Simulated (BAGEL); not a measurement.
# HF/6-31G(d) (density fitting with cc-pvqz-jkfit, spherical functions) run of C2H2O2 (glyoxal)

Aim: the energy change on altering one bond length of C2H2O2 (glyoxal) at HF/6-31G* (density fitting with cc-pvqz-jkfit, spherical functions), from 2 runs. 

The calculation is run with BAGEL 1.2.2.

3 further runs of the same task are left out: 3 set aside as unsound or not needed.

**Experimental background.**

The structural and thermochemical values given here for gaseous glyoxal are compiled in reference works.

Electron diffraction combined with ultraviolet spectroscopic data gives $r_g$ bond lengths of $1.526 \pm 0.003$ Å for C–C, $1.212 \pm 0.002$ Å for C=O and $1.132 \pm 0.008$ Å for C–H [1]. The accompanying angles are $121.2 \pm 0.2^\circ$ for C–C=O and $112.2 \pm 1.7^\circ$ for H–C–C [1].

Ultraviolet spectroscopy gives a C–H length $r_0$ of $1.109 \pm 0.008$ Å in the ground state $X\,^1A_g$ and $1.115 \pm 0.01$ Å in the excited state $A\,^1A_u$ [1]. The two states thus agree within their uncertainties. The ground-state $r_0$ is 0.023 Å shorter than $r_g$, and the different definitions probably account for much of this: $r_g$ is a thermal average of the internuclear distance, whereas $r_0$ is an effective length derived from ground-state rotational constants. Anharmonic stretching makes the C–H $r_g$ longer than the equilibrium distance by roughly 0.02 Å.

The standard enthalpy of formation of the gas from the elements is $-212$ kJ/mol [2]. A comparison with electronic energies requires thermal terms and the zero-point energy, which is roughly 90 kJ/mol for the molecule and is partly offset by that of the elements.

Sources

[1] a printed reference work, on structures of free polyatomic molecules
[2] a printed reference work, on standard thermodynamic properties of inorganic and organic substances

This is context; the session makes no direct comparison.

**1. The structure to begin with**

C2H2O2: 6 atoms, total charge 0, spin state singlet. As SMILES, `O=CC=O`. The shape is that of a PBE0-D4/def2-TZVP optimisation. This is one conformer, not always the lowest.

Bond lengths: O1–C2 1.197 Å, C2–C3 1.519 Å, C3–O4 1.197 Å, C2–H5 1.108 Å, C3–H6 1.108 Å. Angles: O1–C2–C3 121.5°, C2–C3–O4 121.5°, O1–C2–H5 123.7°, C3–C2–H5 114.8°, C2–C3–H6 114.8°, O4–C3–H6 123.7°.

**2. A single-point energy at HF/6-31G(d) (density fitting with cc-pvqz-jkfit, spherical functions)**

input.json reads:

```json
{ "bagel": [

{
  "title": "molecule",
  "basis": "6-31gs.json",
  "df_basis": "cc-pvqz-jkfit",
  "angstrom": true,
  "geometry": [
    { "atom": "O", "xyz": [       1.138970,      -0.294510,      -1.255700 ] },
    { "atom": "C", "xyz": [       0.523200,       0.330160,      -0.440590 ] },
    { "atom": "C", "xyz": [      -0.523400,      -0.330110,       0.440390 ] },
    { "atom": "O", "xyz": [      -1.136970,       0.293940,       1.257630 ] },
    { "atom": "H", "xyz": [       0.661710,       1.415330,      -0.264310 ] },
    { "atom": "H", "xyz": [      -0.663500,      -1.414820,       0.262570 ] }
  ]
},

{ "title": "hf" },

{ "title": "print", "file": "orbitals.molden", "orbitals": true }

]}
```

The basis set 6-31G* is read from a file made from the Basis Set Exchange's data (not shown).

The run is started by

```sh
$ BAGEL_NUM_THREADS=1 BAGEL input.json > input.out
```

Log:

```text
* using 1 threads per process

  ===============================================================
  ===============================================================

  *** Geometry ***

  { "atom" : "O", "xyz" : [      2.152341,     -0.556543,     -2.372929 ] },
  { "atom" : "C", "xyz" : [      0.988705,      0.623912,     -0.832594 ] },
  { "atom" : "C", "xyz" : [     -0.989083,     -0.623817,      0.832216 ] },
  { "atom" : "O", "xyz" : [     -2.148562,      0.555466,      2.376576 ] },
  { "atom" : "H", "xyz" : [      1.250451,      2.674586,     -0.499474 ] },
  { "atom" : "H", "xyz" : [     -1.253833,     -2.673622,      0.496185 ] },

  Number of auxiliary basis functions:      526

  Since a DF basis is specified, we compute 2- and 3-index integrals:
    o Being stored without compression. Storage requirement is 0.015 GB

  Number of basis functions:       60
  Number of electrons      :       30

    * METHOD: MOLECULE                             0.24

  *** RHF ***

  === Nuclear Repulsion ===
   102.3579297685

      * DIIS with orbital gradients will be used.

  === RHF iteration (6-31gs.json) ===
      0       -226.30854590          0.03343263           0.03
      1       -226.40565736          0.02935188           0.03
      2       -226.58681018          0.00237651           0.04
      3       -226.58947991          0.00072900           0.04
      4       -226.58978860          0.00033212           0.03
      5       -226.58988791          0.00007831           0.03
      6       -226.58989180          0.00001227           0.03
      7       -226.58989187          0.00000229           0.03
      8       -226.58989187          0.00000046           0.03
      9       -226.58989187          0.00000021           0.03
     10       -226.58989187          0.00000006           0.03
     11       -226.58989187          0.00000002           0.03
     12       -226.58989187          0.00000001           0.03
    * SCF iteration converged.

    * Permanent dipole moment:
           (    0.001863,    -0.000522,     0.001799) a.u.

    * METHOD: HF                                   0.52

    * METHOD: PRINT                                0.01

  ===============================================================
```

Wall time 0.88 s (1 thread of Arm Neoverse V1, shared host).

**3. The distorted shape, same level**

calc.json reads:

```json
{ "bagel": [

{
  "title": "molecule",
  "basis": "6-31gs.json",
  "df_basis": "cc-pvqz-jkfit",
  "angstrom": true,
  "geometry": [
    { "atom": "O", "xyz": [       0.972757,      -1.596726,      -1.467238 ] },
    { "atom": "C", "xyz": [       0.356987,      -0.972056,      -0.652128 ] },
    { "atom": "C", "xyz": [      -0.689613,      -1.632326,       0.228852 ] },
    { "atom": "O", "xyz": [      -1.303183,      -1.008276,       1.046092 ] },
    { "atom": "H", "xyz": [       0.661710,       1.415330,      -0.264310 ] },
    { "atom": "H", "xyz": [      -0.829713,      -2.717036,       0.051032 ] }
  ]
},

{
  "title": "hf"
},

{
  "title": "print",
  "file": "orbitals.molden",
  "orbitals": true
}

]}
```

The basis set 6-31G* is read from a file made from the Basis Set Exchange's data (not shown).

The run is started by

```sh
$ BAGEL_NUM_THREADS=1 BAGEL calc.json > calc.out
```

Log:

```text
* using 1 threads per process

  ===============================================================
  ===============================================================

  *** Geometry ***

  { "atom" : "O", "xyz" : [      1.838244,     -3.017375,     -2.772678 ] },
  { "atom" : "C", "xyz" : [      0.674608,     -1.836920,     -1.232343 ] },
  { "atom" : "C", "xyz" : [     -1.303180,     -3.084649,      0.432468 ] },
  { "atom" : "O", "xyz" : [     -2.462659,     -1.905365,      1.976827 ] },
  { "atom" : "H", "xyz" : [      1.250451,      2.674586,     -0.499474 ] },
  { "atom" : "H", "xyz" : [     -1.567930,     -5.134454,      0.096437 ] },

  Number of auxiliary basis functions:      526

  Since a DF basis is specified, we compute 2- and 3-index integrals:
    o Being stored without compression. Storage requirement is 0.015 GB

  Number of basis functions:       60
  Number of electrons      :       30

    * METHOD: MOLECULE                             0.24

  *** RHF ***

  === Nuclear Repulsion ===
    99.1087147598

      * DIIS with orbital gradients will be used.

  === RHF iteration (6-31gs.json) ===
      0       -226.08992226          0.03472097           0.04
      1       -226.13668021          0.03462965           0.03
      2       -226.38020504          0.00270038           0.04
      3       -226.38341623          0.00120500           0.04
      4       -226.38407737          0.00051824           0.04
      5       -226.38428196          0.00022283           0.04
      6       -226.38431452          0.00013754           0.04
      7       -226.38432348          0.00002541           0.03
      8       -226.38432376          0.00001738           0.03
      9       -226.38432386          0.00000638           0.03
     10       -226.38432389          0.00000317           0.03
     11       -226.38432390          0.00000189           0.03
     12       -226.38432390          0.00000099           0.03
     13       -226.38432390          0.00000052           0.03
     14       -226.38432390          0.00000029           0.03
     15       -226.38432390          0.00000013           0.03
     16       -226.38432390          0.00000004           0.03
     17       -226.38432390          0.00000003           0.03
     18       -226.38432390          0.00000001           0.03
     19       -226.38432390          0.00000001           0.03
    * SCF iteration converged.

    * Permanent dipole moment:
           (    0.248798,     0.903357,     0.013165) a.u.

    * METHOD: HF                                   0.75

    * METHOD: PRINT                                0.01

  ===============================================================
```

Run time: 1.1 s. Hardware: 1 thread of Arm Neoverse V1, shared host.

**4. Outcome**

Level: HF/6-31G* (density fitting with cc-pvqz-jkfit, spherical functions).

```
                                                         quantity          value
                                        first shape: total energy  -226.58989 Eh
                                       first shape: dipole moment         0.01 D
                                         first shape: HOMO energy      -11.77 eV
                                         first shape: LUMO energy        1.49 eV
                                       first shape: HOMO–LUMO gap       13.25 eV
                                    distorted shape: total energy  -226.38432 Eh
                                   distorted shape: dipole moment         2.38 D
                                     distorted shape: HOMO energy       -8.99 eV
                                     distorted shape: LUMO energy       -0.26 eV
                                   distorted shape: HOMO–LUMO gap        8.74 eV
energy change with the C2–H5 bond stretched from 1.108 to 2.438 Å       5.594 eV
```

What this shows: One bond (distorted shape) is far stretched, which a spin-restricted single reference describes badly; a broken-symmetry solution may lie lower. With the C2–H5 bond stretched from 1.108 to 2.438 Å the energy rises by 5.59 eV (540 kJ/mol). The first shape isn't relaxed at this level, so the change isn't measured from a minimum. A restricted reference can't describe the breaking bond well at this length.
